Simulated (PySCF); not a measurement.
# SiH4 (silane): levels of theory compared

Wanted: a comparison of 6 runs (B3LYP/6-31G*, B3LYP/cc-pVTZ, CAM-B3LYP/cc-pVTZ, revPBE/cc-pVTZ, wB97X/cc-pVTZ, SCS-MP2/cc-pVTZ) of SiH4 (silane). Input form: a Python script.

Program for the calculation: PySCF 2.14.0.

7 further runs of the same task are left out: 1 that didn't finish, 6 set aside as unsound or not needed. Runs told in other sessions of the task aren't counted.

**Experimental background.**

All values here are for the gas-phase molecule and come from reference works, so they suit general comparison rather than fine tests. The Si–H bond length is given as 1.480 ± 0.005 Å [3], with 1.479 Å [1] and 1.481 Å [2] beside it.

The vibrational fundamentals include the symmetric stretch ν₁ (a₁) at 2187.0 cm⁻¹, the antisymmetric stretch ν₃ (t₂) at 2190.6 cm⁻¹ and the bend ν₄ (t₂) at 914.2 cm⁻¹ [7]. Anharmonicity puts the observed stretches roughly 80 cm⁻¹ below harmonic frequencies, far more than the gap between the two.

The standard enthalpy of formation of the gas is 34.3 kJ/mol [4]; another compilation gives 8.2 kcal/mol at 298.15 K [6], which is the same value within rounding. Relative to a static reaction energy from solid silicon and H₂, zero-point motion raises the enthalpy by about 20 kJ/mol, and thermal terms at room temperature lower it by about 10 kJ/mol.

The first ionisation energy is 11.00 ± 0.02 eV [10]. This corresponds to the adiabatic threshold; vertical ionisation lies more than 1 eV higher, because the cation distorts strongly from the tetrahedral shape.

For the Si 2p core level, Rydberg series limits in soft X-ray absorption lie at 107.2 eV (2p₃/₂) and 107.8 eV (2p₁/₂) [9]. The difference of 0.6 eV is the spin-orbit splitting. Photoelectron spectroscopy gives a Si 2p binding energy of 107.1 eV [12], slightly below both limits.

Gas-kinetic measurements give Arrhenius activation energies for hydrogen abstraction. For attack by CF₃ they are 4.9 kcal/mol with SiH₄ and 6.0 kcal/mol with SiD₄; for CH₃ they are 6.9 and 8.2 kcal/mol [8]. Deuteration thus raises the activation energy by 1.1 and 1.3 kcal/mol, in the direction expected from the lower zero-point energy of the Si–D bond. These are fitted rate parameters, not classical barrier heights.

The remaining values are less secure. The bend ν₂ (e) is listed at 974.6 cm⁻¹ [7], a little above the usual value of about 970 cm⁻¹. Stretching frequencies of 2180 cm⁻¹ (symmetric) and 2183 cm⁻¹ (antisymmetric) [1] are old and several cm⁻¹ too low. A formation enthalpy of 30.54 kJ/mol [5] is likewise an older figure, below the now usual 34 kJ/mol. The average dipole polarizability of 5.44 × 10⁻²⁴ cm³ [11] is unusually high, the usual value being about 4.8 × 10⁻²⁴ cm³.

Sources

[1] a printed reference work, on XH stretching frequencies of simple hydrides
[2] a printed reference work, on equilibrium geometries of small hydride molecules
[3] a printed reference work, on bond lengths and angles of inorganic molecules
[4] a printed reference work, on standard thermodynamic data of inorganic substances
[5] a printed reference work, on standard thermochemical data of inorganic and organic substances
[6] a printed reference work, on standard thermochemical properties of inorganic compounds
[7] a printed reference work, on vibrational frequencies of small polyatomic molecules
[8] a printed reference work, on gas-phase hydrogen abstraction by radicals from silanes
[9] a printed reference work, on synchrotron absorption and photoionization spectroscopy of molecules
[10] a printed reference work, on ionisation energies of gas-phase atoms and small molecules
[11] a printed reference work, on average electric dipole polarizabilities of molecules
[12] a printed reference work, on core-level binding energies from photoelectron spectroscopy

This is context; the session makes no direct comparison.

## 1. Starting point

The species is SiH4 (5 atoms), meant as a singlet with charge 0. As SMILES, `[SiH4]`. The Si1–H5 distance was set to 2.672 Å, away from the relaxed value. At this shape a bond of the SMILES string is far longer than usual.

Bond lengths: Si1–H2 1.485 Å, Si1–H3 1.485 Å, Si1–H4 1.485 Å. Angles: H2–Si1–H3 109.5°, H2–Si1–H4 109.5°, H3–Si1–H4 109.5°.

## 2. A single-point energy at B3LYP/6-31G(d) (spherical functions) (run 1)

The input, mol.xyz:

```xyz
5

Si    -0.374786    -1.106999     0.211172
H      0.592814    -1.795399     1.102172
H     -1.705786    -1.062099     0.867272
H     -0.479886    -1.847299    -1.071328
H      0.468500     1.383800    -0.264200
```

The input, calc.py:

```python
from pyscf import gto, dft

molecule = gto.Mole()
molecule.atom = 'mol.xyz'
molecule.basis = '6-31g*'
molecule.spin = 0
molecule.verbose = 3
molecule.max_memory = 1860
molecule.charge = 0
molecule.build()

calc0 = dft.RKS(molecule, xc='b3lyp')
calc0.conv_tol = 1e-10
calc0.grids.level = 5
calc0.kernel()
if not calc0.converged:
    calc0 = calc0.newton().run(calc0.mo_coeff, calc0.mo_occ)

e_final = calc0.e_tot
print('E(%s) = %.9f' % ('B3LYP', e_final))
```

The run is started by

```
$ OMP_NUM_THREADS=1 python calc.py
```

Output:

```text
converged SCF energy = -291.762340205441
E(B3LYP) = -291.762340205
```

Wall time 2.7 s (1 thread of Arm Neoverse V1, shared host); peak memory 0.2 GiB.

## 3. The energy at B3LYP/cc-pVTZ (run 2)

The input, run.py:

```python
from pyscf import gto, dft

mol = gto.M(
    atom='''
Si  -0.374786  -1.106999   0.211172
H    0.592814  -1.795399   1.102172
H   -1.705786  -1.062099   0.867272
H   -0.479886  -1.847299  -1.071328
H    0.468500   1.383800  -0.264200
''',
    basis='cc-pvtz',
    verbose=3,
    max_memory=1860,
)

myscf = dft.RKS(mol, xc='b3lyp')
myscf.conv_tol = 1e-10
myscf.grids.level = 5
myscf.kernel()
if not myscf.converged:
    myscf = myscf.newton().run(myscf.mo_coeff, myscf.mo_occ)

e_tot = myscf.e_tot
print(f'total energy: {e_tot:.8f} hartree')
```

The run is started by

```
$ OMP_NUM_THREADS=1 python run.py
```

Output:

```text
converged SCF energy = -291.799239359664
total energy: -291.79923936 hartree
```

It took 8.4 s on 1 thread of Arm Neoverse V1, shared host; peak memory 0.42 GiB.

Runs 3 to 4 aren't shown in full; the table further down has their settings and results.

## 4. A single-point energy at wB97X/cc-pVTZ (run 5)

The input, calc.py:

```python
from pyscf import gto, dft

mol = gto.M(
    atom=[
    ('Si', (-0.374786, -1.106999, 0.211172)),
    ('H', (0.592814, -1.795399, 1.102172)),
    ('H', (-1.705786, -1.062099, 0.867272)),
    ('H', (-0.479886, -1.847299, -1.071328)),
    ('H', (0.468500, 1.383800, -0.264200)),
],
    charge=0,
    basis='cc-pvtz',
    verbose=3,
    spin=0,
    max_memory=1860,
)

mf = dft.RKS(mol, xc='wb97x')
mf.grids.level = 5
mf.conv_tol = 1e-10
mf.kernel()
if not mf.converged:
    mf = mf.newton().run(mf.mo_coeff, mf.mo_occ)

etot = mf.e_tot
print('E(%s) = %.9f' % ('WB97X', etot))
```

The run is started by

```
$ OMP_NUM_THREADS=1 python calc.py
```

Output:

```text
converged SCF energy = -291.754117123114
E(WB97X) = -291.754117123
```

It took 11 s on 1 thread of Arm Neoverse V1, shared host; peak memory 0.42 GiB.

## 5. The energy at SCS-MP2/cc-pVTZ (run 6)

The input, job.py:

```python
from pyscf import gto, scf, mp

system = gto.M(
    atom='''
Si    -0.708243    -2.091925     0.399057
H      1.120256    -3.392812     2.082803
H     -3.223468    -2.007076     1.638907
H     -0.906853    -3.490889    -2.024517
H      0.885337     2.615003    -0.499266
''',
    verbose=3,
    basis='cc-pvtz',
    max_memory=1860,
    spin=0,
    unit='bohr',
)

myscf = scf.RHF(system)
myscf.conv_tol = 1e-10
myscf.kernel()
if not myscf.converged:
    myscf = myscf.newton().run(myscf.mo_coeff, myscf.mo_occ)

pt = mp.MP2(myscf, frozen=5).run()
energy = myscf.e_tot + 1.2 * pt.e_corr_os + pt.e_corr_ss / 3
print('E = %.10f Eh' % energy)
```

The run is started by

```
$ OMP_NUM_THREADS=1 python job.py
```

Output:

```text
converged SCF energy = -291.122443515379
E(RMP2) = -291.273342308508  E_corr = -0.150898793129643
E(SCS-RMP2) = -291.291300097544  E_corr = -0.168856582165349
E = -291.2913000975 Eh
```

Wall time 1.7 s (1 thread of Arm Neoverse V1, shared host); peak memory 0.19 GiB.

## 6. Overview of the runs

```tsv
run	level	integration grid	frozen core orbitals	energy (Eh)	dipole moment (D) of the reference	HOMO energy (eV)	LUMO energy (eV)	wall time
1	B3LYP/6-31G* (spherical functions)	5	–	-291.762340	1.65	-7.03	-2.85	2.7 s
2	B3LYP/cc-pVTZ	5	–	-291.799239	1.81	-7.14	-3.08	8.4 s
3	CAM-B3LYP/cc-pVTZ	5	–	-291.766045	1.93	-8.47	-1.82	11 s
4	revPBE/cc-pVTZ	5	–	-291.716264	1.67	-6.37	-3.60	8.4 s
5	wB97X/cc-pVTZ	5	–	-291.754117	2.10	-9.42	-0.84	11 s
6	SCS-MP2/cc-pVTZ	–	5	-291.291300	2.53	-9.24	0.34	1.7 s
```

## 7. Outcome

| quantity | value |
| --- | --- |
| run 6: total energy | -291.29130 Eh |
| run 6: dipole moment (Hartree–Fock density) | 2.53 D |
| run 6: HOMO energy (Hartree–Fock orbitals) | -9.24 eV |
| run 6: LUMO energy (Hartree–Fock orbitals) | 0.34 eV |
| run 6: HOMO–LUMO gap (Hartree–Fock orbitals) | 9.58 eV |
| run 6: correlation energy (5 core orbitals frozen) | -168.9 mEh |

What this shows: Over runs 1, 2, 3, 4, 5 the dipole moment (its size) runs from 1.65 D (B3LYP/6-31G*) to 2.10 D (wB97X/cc-pVTZ). The two ends differ in method and basis. Over runs 1, 2, 3, 4, 5 the HOMO–LUMO gap runs from 2.77 eV (revPBE/cc-pVTZ) to 8.58 eV (wB97X/cc-pVTZ). Totals of different functionals can't be ranked against each other. In all runs a closed-shell determinant meets a far-stretched bond; if it breaks into open shells, such a determinant describes it badly, and no broken-symmetry solution was shown. All runs together took 43 s, the longest 11 s.
